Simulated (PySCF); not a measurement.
# SiCl2 (SMILES Cl[Si]Cl): CCSD(T)/STO-3G

What is the vertical singlet–triplet gap of SiCl2 at CCSD(T)/STO-3G? 

The calculation is run with PySCF 2.14.0.

8 further runs of the same task are left out: 1 that didn't finish, 7 set aside as unsound or not needed.

**What is known from experiment.**

Dichlorosilylene is a bent triatomic molecule with a singlet ground state, ¹A₁. The properties below are for the gas and are quoted from reference works.

Spectroscopy gives a ground-state Si–Cl bond length r₀ of 2.068 Å and a Cl–Si–Cl angle of 101.5° [4]. The r₀ length includes zero-point motion and should exceed the equilibrium length of a static calculation by a few thousandths of an ångström. The symmetric stretch ν₁ lies at 521.6 cm⁻¹ and the bend ν₂ at 200.6 cm⁻¹ [4].

The origin T₀₀ of the transition from the ground state to the excited ¹B₁ state is at 30013.5 cm⁻¹ [4], about 3.7 eV. In the excited state the bond shortens to 2.032 Å and the angle opens to 123.4° [4]. Because the angle changes by 21.9°, a vertical excitation energy calculated at the ground-state geometry lies above T₀₀; the closer counterpart is the energy difference between the two relaxed states, corrected for their zero-point energies. Laser-induced fluorescence detects the molecule in silicon chloride or chlorine plasmas with excitation at 320 nm [5]. That photon energy is about 0.15 eV above the origin, so the wavelength does not mark the origin itself.

For the standard enthalpy of formation of the gas, one compilation lists −171 ± 3 kJ/mol from mass spectrometry, −167 kJ/mol from tensimetric work and −163 ± 2 kJ/mol from flow, static and equilibrium measurements [1]. Other compiled values are −169 ± 3 kJ/mol at 298 K [3] and −165.64 kJ/mol [2]. These values span 8 kJ/mol, and the stated error ranges of the two extremes do not overlap. They can expose a gross error in a calculated enthalpy but are not a fine test.

Sources

[1] a printed reference work, on structures and heats of formation of silylenes
[2] a printed reference work, on thermochemical and exergy tables of inorganic chemicals
[3] a printed reference work, on enthalpies of formation of free radicals
[4] a printed reference work, on spectroscopy of triatomic heavy carbene analogs
[5] a printed reference work, on laser-induced fluorescence detection of plasma species

The runs below aren't set against these values.

### 1 The system as given

SiCl2 has 3 atoms, charge 0, and is taken as a singlet. As SMILES, `Cl[Si]Cl`. The shape is that of a GFN2-xTB optimisation.

Bond lengths: Si1–Cl2 2.052 Å, Si1–Cl3 2.052 Å. Angles: Cl2–Si1–Cl3 101.1°.

### 2 The energy at CCSD(T)/STO-3G

Contents of job.py:

```python
# SiCl2
from pyscf import gto, cc

mol = gto.M(
    atom='''
Si     0.009713    -0.013134    -1.642815
Cl     2.988848    -0.035791     0.839190
Cl    -2.998561     0.048925     0.803644
''',
    basis='sto-3g',
    max_memory=1860,
    charge=0,
    spin=0,
    verbose=3,
    unit='bohr',
)

mf = mol.RHF()
mf.conv_tol = 1e-10
mf.kernel()
if not mf.converged:
    mf = mf.newton().run(mf.mo_coeff, mf.mo_occ)

mycc = cc.CCSD(mf, frozen=15)
mycc.kernel()
e_t = mycc.ccsd_t()
e_tot = mycc.e_tot + e_t
print('Final energy', e_tot)
```

On the command line:

```
$ OMP_NUM_THREADS=1 python job.py
```

The program printed:

```text
converged SCF energy = -1194.84226631012
E(CCSD) = -1194.892174492317  E_corr = -0.04990818220012041
CCSD(T) correction = -0.00219196917246686
Final energy -1194.8943664614894
```

Run time: 1.2 s. Hardware: 1 thread of Arm Neoverse N1, shared host; peak memory 0.12 GiB.

### 3 The triplet, same level

Contents of job.py:

```python
from pyscf import gto, scf, cc

mol = gto.M(
    atom=[
    ('Si', (0.005140, -0.006950, -0.869340)),
    ('Cl', (1.581630, -0.018940, 0.444080)),
    ('Cl', (-1.586770, 0.025890, 0.425270)),
],
    charge=0,
    basis='sto-3g',
    max_memory=1860,
    spin=2,
    verbose=3,
)

mf = scf.UHF(mol)
mf.conv_tol = 1e-10
mf.kernel()
if not mf.converged:
    mf = mf.newton().run(mf.mo_coeff, mf.mo_occ)

mycc = cc.CCSD(mf, frozen=15)
mycc.kernel()
e_t = mycc.ccsd_t()
energy = mycc.e_tot + e_t
print('E = %.10f Eh' % energy)
```

On the command line:

```
$ OMP_NUM_THREADS=1 python job.py
```

The program printed:

```text
WARN: HOMO 0.0474178914120788 >= LUMO -0.266052430397141

converged SCF energy = -1194.76455392655  <S^2> = 2.0019653  2S+1 = 3.0013099
E(UCCSD) = -1194.796860336111  E_corr = -0.03230640956162149
UCCSD(T) correction = -0.00101764177702622
E = -1194.7978779779 Eh
```

It took 1.3 s on 1 thread of Arm Neoverse N1, shared host; peak memory 0.1 GiB.

### 4 Results

Level: CCSD(T)/STO-3G, 15 core orbitals frozen.

| quantity | value |
| --- | --- |
| singlet: total energy | -1194.89437 Eh |
| singlet: dipole moment (Hartree–Fock density) | 2.98 D |
| singlet: HOMO energy (Hartree–Fock orbitals) | -8.33 eV |
| singlet: LUMO energy (Hartree–Fock orbitals) | 3.82 eV |
| singlet: HOMO–LUMO gap (Hartree–Fock orbitals) | 12.15 eV |
| singlet: correlation energy (15 core orbitals frozen) | -52.1 mEh |
| singlet: (T) correction | -2.19 mEh |
| singlet: T1 diagnostic | 0.011 |
| triplet: total energy | -1194.79788 Eh |
| triplet: dipole moment (Hartree–Fock density) | 4.29 D |
| triplet: HOMO energy (Hartree–Fock orbitals) (highest over α and β) | -6.44 eV |
| triplet: LUMO energy (Hartree–Fock orbitals) (lowest over α and β) | 1.60 eV |
| triplet: correlation energy (15 core orbitals frozen) | -33.3 mEh |
| triplet: (T) correction | -1.02 mEh |
| triplet: ⟨S²⟩ of the reference determinant | 2.002 |
| triplet: T1 diagnostic | 0.011 |
| vertical energy of the triplet above the singlet | 2.626 eV |

In words: At this shape the triplet lies 2.63 eV (253 kJ/mol) above the singlet. In a minimal basis such a difference can be off by several eV, whatever the method. Mulliken charges (singlet) of the mean-field density run from -0.40 on Cl2 to +0.80 on Si1; they depend strongly on the basis. The triples (singlet) make up 4.2 % of the correlation energy. The triples (triplet) make up 3.1 % of the correlation energy.
